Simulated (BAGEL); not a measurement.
# RI-MP2/def2-SVPD (density fitting with qzvpp-jkfit) run of Cu2 (SMILES [Cu][Cu])

What is the energy change on altering one bond length of Cu2 at RI-MP2/def2-SVPD (density fitting with qzvpp-jkfit)? 

The results are computed with BAGEL 1.2.2.

5 further runs of the same task are left out: 2 that didn't finish, 3 set aside as unsound or not needed.

**Experimental background.**

The values below describe the free Cu₂ molecule and are all taken from reference works. The spectroscopic constants refer to its ¹Σg⁺ ground state.

Supersonic beam spectroscopy, applied to dimers in a jet, gives a first ionisation potential of 7.894 ± 0.015 eV [2]. A second compilation lists 7.90 eV [1], the same within that uncertainty. The jet work also gives a harmonic stretching frequency of 266.1 cm⁻¹ [2]. Compiled spectroscopic data put ωe at 266.4 cm⁻¹ [6], while another value from gas-phase spectroscopy is 264.55 cm⁻¹ [3]. These three frequencies span just under 2 cm⁻¹.

Optical spectroscopy of the gas-phase dimer gives an equilibrium bond length of 2.220 Å [2]. A compiled distance of 4.19 a.u. [7] agrees with this to within 0.01 Å. Another compilation has 2.21 Å [6], slightly below the usual 2.22 Å and possibly truncated, so 2.220 Å is the better reference.

High-temperature mass spectrometry gives a dissociation energy D₀ of 2.04 eV, corrected to 0 K with partition functions [3]. Compiled bond energies of 46 kcal/mol [4] and 45 ± 2 kcal/mol [5] correspond to about 2.0 eV, and the mass-spectrometric result lies right at the upper limit of the range quoted for the latter. A well depth Dₑ calculated with fixed nuclei should be compared with D₀ only after subtracting the zero-point energy of the stretch, about 0.02 eV.

Thermochemical tables give a standard enthalpy of formation of 484.2 kJ/mol for the gaseous dimer [8]. This is measured from solid copper, so it combines the cost of vaporising two atoms with the energy regained when they bind, and is not itself a bond energy.

Sources

[1] a printed reference work, on ionic radii, ionisation potentials and electron affinities
[2] a printed reference work, on bond lengths and energies of transition metal dimers
[3] a printed reference work, on spectroscopic constants of transition-metal dimer molecules
[4] a printed reference work, on lone pairs, electronegativity and diatomic bond energies
[5] a printed reference work, on relativistic effects in heavy metal hydrides and dimers
[6] a printed reference work, on molecular orbitals and spectroscopic parameters of dimers
[7] a printed reference work, on real-space finite-difference calculations of diatomic molecules
[8] a printed reference work, on standard thermodynamic properties of inorganic substances

The runs below aren't set against these values.

## 1. The system as given

The species is Cu2 (2 atoms), meant as a singlet with charge 0. As SMILES, `[Cu][Cu]`. The bond length is the measured one.

Bond lengths: Cu1–Cu2 2.220 Å.

## 2. The energy at RI-MP2/def2-SVPD (density fitting with qzvpp-jkfit)

The input, calc.json:

```json
{ "bagel" : [

{
  "title" : "molecule",
  "basis" : "def2-svpd.json",
  "df_basis" : "qzvpp-jkfit",
  "angstrom" : true,
  "geometry" : [
    { "atom" : "Cu", "xyz" : [       0.000000,       0.000000,       0.000000 ] },
    { "atom" : "Cu", "xyz" : [       0.000000,       0.000000,       2.219700 ] }
  ]
},

{
  "title" : "hf"
},

{
  "title" : "mp2",
  "ncore" : 10
}

]}
```

The basis set def2-SVPD is read from a file made from the Basis Set Exchange's data (not shown).

On the command line:

```bash
$ BAGEL_NUM_THREADS=1 BAGEL calc.json > calc.out
```

Standard output:

```text
* using 1 threads per process

  ===============================================================
  ===============================================================

  *** Geometry ***

  { "atom" : "Cu", "xyz" : [      0.000000,      0.000000,      0.000000 ] },
  { "atom" : "Cu", "xyz" : [      0.000000,      0.000000,      4.194625 ] },

  Number of auxiliary basis functions:      528

  Since a DF basis is specified, we compute 2- and 3-index integrals:
    o Being stored without compression. Storage requirement is 0.020 GB

  Number of basis functions:       68
  Number of electrons      :       58

    * METHOD: MOLECULE                             0.24

  *** RHF ***

  === Nuclear Repulsion ===
   200.4946768363

      * DIIS with orbital gradients will be used.

  === RHF iteration (def2-svpd.json) ===
      0      -3276.56096842          0.04351377           0.08
      1      -3273.78803572          0.09977430           0.08
      2      -3277.38691749          0.00340177           0.08
      3      -3277.39616693          0.00101978           0.08
      4      -3277.39699370          0.00036032           0.08
      5      -3277.39725297          0.00013672           0.08
      6      -3277.39729626          0.00004928           0.08
      7      -3277.39730297          0.00000873           0.08
      8      -3277.39730310          0.00000272           0.08
      9      -3277.39730312          0.00000112           0.08
     10      -3277.39730312          0.00000024           0.08
     11      -3277.39730312          0.00000009           0.08
     12      -3277.39730312          0.00000004           0.08
     13      -3277.39730312          0.00000002           0.08
     14      -3277.39730312          0.00000001           0.08
    * SCF iteration converged.

    * Permanent dipole moment:
           (    0.000000,    -0.000000,    -0.000000) a.u.

    * METHOD: HF                                   1.34

  *** RHF ***

  === Nuclear Repulsion ===
   200.4946768363

      * DIIS with orbital gradients will be used.

  === RHF iteration (def2-svpd.json) ===
      0      -3277.39730312          0.00000001           0.08
    * SCF iteration converged.

    * Permanent dipole moment:
           (    0.000000,    -0.000000,     0.000000) a.u.

  === DF-MP2 calculation ===

    * freezing 10 orbitals
    * 3-index integral transformation done
    * assembly done

      MP2 correlation energy:   -0.7704588464      0.05

      MP2 total energy:       -3278.1677619685

    * METHOD: MP2                                  0.21

  ===============================================================
```

It took 1.9 s on 1 thread of Arm Neoverse V2, shared host; peak memory 0.1 GiB.

## 3. The distorted shape at the same level

The input, mp2.json:

```json
{ "bagel": [

{
  "title": "molecule",
  "basis": "def2-svpd.json",
  "df_basis": "qzvpp-jkfit",
  "angstrom": "true",
  "geometry": [
    { "atom": "Cu", "xyz": [    0.000000,    0.000000,   -1.775800 ] },
    { "atom": "Cu", "xyz": [    0.000000,    0.000000,    2.219700 ] }
  ]
},
{
  "title": "hf"
},
{
  "title": "mp2",
  "ncore": 10
}

]}
```

The basis set def2-SVPD is read from a file made from the Basis Set Exchange's data (not shown).

On the command line:

```bash
$ BAGEL_NUM_THREADS=1 BAGEL mp2.json > mp2.out
```

Standard output:

```text
* using 1 threads per process

  ===============================================================
  ===============================================================

  *** Geometry ***

  { "atom" : "Cu", "xyz" : [      0.000000,      0.000000,     -3.355776 ] },
  { "atom" : "Cu", "xyz" : [      0.000000,      0.000000,      4.194625 ] },

  Number of auxiliary basis functions:      528

  Since a DF basis is specified, we compute 2- and 3-index integrals:
    o Being stored without compression. Storage requirement is 0.020 GB

  Number of basis functions:       68
  Number of electrons      :       58

    * METHOD: MOLECULE                             0.23

  *** RHF ***

  === Nuclear Repulsion ===
   111.3848164619

      * DIIS with orbital gradients will be used.

  === RHF iteration (def2-svpd.json) ===
      0      -3276.49895046          0.04288811           0.08
      1      -3276.03959206          0.06317195           0.08
      2      -3277.34482632          0.00185575           0.08
      3      -3277.35007294          0.00052848           0.08
      4      -3277.35090240          0.00018383           0.08
      5      -3277.35100055          0.00005374           0.08
      6      -3277.35101592          0.00001630           0.08
      7      -3277.35101681          0.00000542           0.08
      8      -3277.35101685          0.00000332           0.08
      9      -3277.35101686          0.00000102           0.08
     10      -3277.35101686          0.00000027           0.08
     11      -3277.35101686          0.00000006           0.08
     12      -3277.35101686          0.00000003           0.08
     13      -3277.35101686          0.00000002           0.08
     14      -3277.35101686          0.00000001           0.08
    * SCF iteration converged.

    * Permanent dipole moment:
           (    0.000000,    -0.000000,     0.000000) a.u.

    * METHOD: HF                                   1.37

  *** RHF ***

  === Nuclear Repulsion ===
   111.3848164619

      * DIIS with orbital gradients will be used.

  === RHF iteration (def2-svpd.json) ===
      0      -3277.35101686          0.00000000           0.08
    * SCF iteration converged.

    * Permanent dipole moment:
           (    0.000000,    -0.000000,    -0.000000) a.u.

  === DF-MP2 calculation ===

    * freezing 10 orbitals
    * 3-index integral transformation done
    * assembly done

      MP2 correlation energy:   -0.7372880713      0.05

      MP2 total energy:       -3278.0883049360

    * METHOD: MP2                                  0.21

  ===============================================================
```

Run time: 2 s. Hardware: 1 thread of Arm Neoverse V2, shared host; peak memory 0.1 GiB.

## 4. Summary of results

At RI-MP2/def2-SVPD (density fitting with qzvpp-jkfit), 10 core orbitals frozen:

```
                                                           quantity           value
                                          first shape: total energy  -3278.16776 Eh
          first shape: correlation energy (10 core orbitals frozen)      -770.5 mEh
                                      distorted shape: total energy  -3278.08830 Eh
      distorted shape: correlation energy (10 core orbitals frozen)      -737.3 mEh
energy change with the Cu1–Cu2 bond stretched from 2.220 to 3.995 Å        2.162 eV
```

One bond (distorted shape) is far stretched, which a spin-restricted single reference describes badly; perturbation theory on it can break down and give far too much correlation. With the Cu1–Cu2 bond stretched from 2.220 to 3.995 Å the energy rises by 2.16 eV (209 kJ/mol). The first shape isn't relaxed at this level, so the change isn't measured from a minimum. A restricted reference can't describe the breaking bond well at this length.
